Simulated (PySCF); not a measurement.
# SiCl₄: geometry, coupled-cluster ionisations and excitations

Aim: predict the coupled-cluster ionisations and excitations of SiCl₄ (`Cl[Si](Cl)(Cl)Cl`).

Computed with PySCF 2.14.0, with density-fitted response routines of our own, on a single molecule in the gas phase. Atoms count from 0, in the outputs and in this text.

### 1 The molecule as given

5 atoms, charge 0, multiplicity 1; geometry from: GFN2-xTB.

Bonds of the start (Å): Cl0–Si1 2.01, Si1–Cl2 2.01, Si1–Cl3 2.01, Si1–Cl4 2.01.

### 2 Optimising the geometry at PBE0-D3(BJ)/def2-TZVP

Job settings and geometry (Å):

```
{"job": {"xc": "PBE0", "basis": "def2-TZVP", "d3": "d3bj", "grid": 2, "kind": "geom"}, "charge": 0, "multiplicity": 1}
Cl    -1.173240    -1.207890    -1.105430
Si     0.001220    -0.000030    -0.000180
Cl    -0.792270     1.851180     0.053950
Cl     0.129790    -0.723140     1.875550
Cl     1.836500     0.079590    -0.823650
```

**Question.** This job is followed by: EOM-CCSD/cc-pVTZ, vertical, frozen core, gas phase. Predict these results of the whole session: point group; rotational constants (main isotopes); correlation energy, MP2 and CCSD; T1 diagnostic; first ionisation (EOM-IP-CCSD).

**Answer**, as computed:

```
                            quantity                 value
                         point group                    Td
rotational constants (main isotopes)  1.33, 1.33, 1.33 GHz
    correlation energy, MP2 and CCSD     -23.37, -24.93 eV
                       T1 diagnostic                0.0085
      first ionisation (EOM-IP-CCSD)              12.10 eV
```

What this shows: Over 2 steps the energy fell by 0.002 eV; of the close pairs, Si1–Cl4 changed most, 2.013 to 2.021 Å. No frequency check was run at this level, so the end point may be a saddle. MP2 recovers 94 % of the CCSD correlation energy. For the hole of the first ionisation, Koopmans' theorem lies 0.80 eV above EOM-IP-CCSD.

**Sources of the measured values.**

Silicon tetrachloride is a tetrahedral molecule, described here mainly in the gas phase by values compiled in reference works, which serve for orientation rather than as fine tests. The Si–Cl bond length is 202.0 pm [5].

Photoelectron spectroscopy of the valence shell gives an adiabatic ionisation energy of 11.79 ± 0.01 eV for the 1t₁ orbital [1]. The vertical value for the same orbital is 12.12 ± 0.02 eV [1], which is 0.33 eV higher, so the two should not be interchanged in a comparison. Further vertical energies include 13.03 ± 0.03 eV for 3t₂, 15.27 ± 0.01 eV for 2t₂ and 18.10 ± 0.02 eV for 2a₁ [1].

In the core region, the Si 2p binding energy of the gas is 110.3 eV, also from photoelectron spectroscopy [7]. Spin–orbit coupling, absent from a scalar-relativistic calculation, places 2p₃/₂ roughly 0.2 eV below the weighted mean of the Si 2p level and 2p₁/₂ roughly 0.4 eV above it.

The compiled vibrational frequencies, which probably come from Raman spectra of the liquid, are 150 cm⁻¹ for the doubly degenerate bend, 221 cm⁻¹ for the triply degenerate bend and 424 cm⁻¹ for the symmetric stretch [8]. For the triply degenerate stretch the same compilation gives 608 cm⁻¹ [8], an older value that is low beside the usual gas-phase one near 620 cm⁻¹.

The enthalpy of formation of the gas from the elements is tabulated as −657.0 kJ/mol [2] and as −662.75 kJ/mol [3], a difference of 5.75 kJ/mol. An older compiled value at 298.15 K, −150 ± 1 kcal/mol [4], is about 30 to 35 kJ/mol less negative than these, well outside its stated uncertainty, and is doubtful.

The tabulated mean Si–Cl bond energy is 381 kJ/mol [6], which is low beside the mean of roughly 400 kJ/mol that follows from the first two formation enthalpies above. It is also well below the energy needed to remove the first chlorine atom from SiCl₄ and is not to be compared with a calculated first dissociation energy.

Sources

[1] a printed reference work, on photoelectron ionization energies of small inorganic molecules
[2] a printed reference work, on standard thermodynamic data of inorganic and organic substances
[3] a printed reference work, on thermochemical and exergy tables of inorganic chemicals
[4] a printed reference work, on thermodynamic tables of gaseous halides and elements
[5] a printed reference work, on bond lengths and angles of period 3 molecules
[6] a printed reference work, on properties and production of silicon halides
[7] a printed reference work, on core-level binding energies from photoelectron spectroscopy
[8] a printed reference work, on molecular constants of gaseous chlorine compounds

Time and hardware: of two timed runs behind this (inputs of 5 atoms), the shorter needed 41 s of wall time and the longer 2.9 min, on 4 threads of Intel Xeon Platinum 8259CL (Skylake/Cascade Lake) or Intel Xeon at 2.7 GHz. Of these: PBE0-D3(BJ)/def2-TZVP geometry optimisation, 41 s. The hosts were shared with other jobs, which can slow a run.
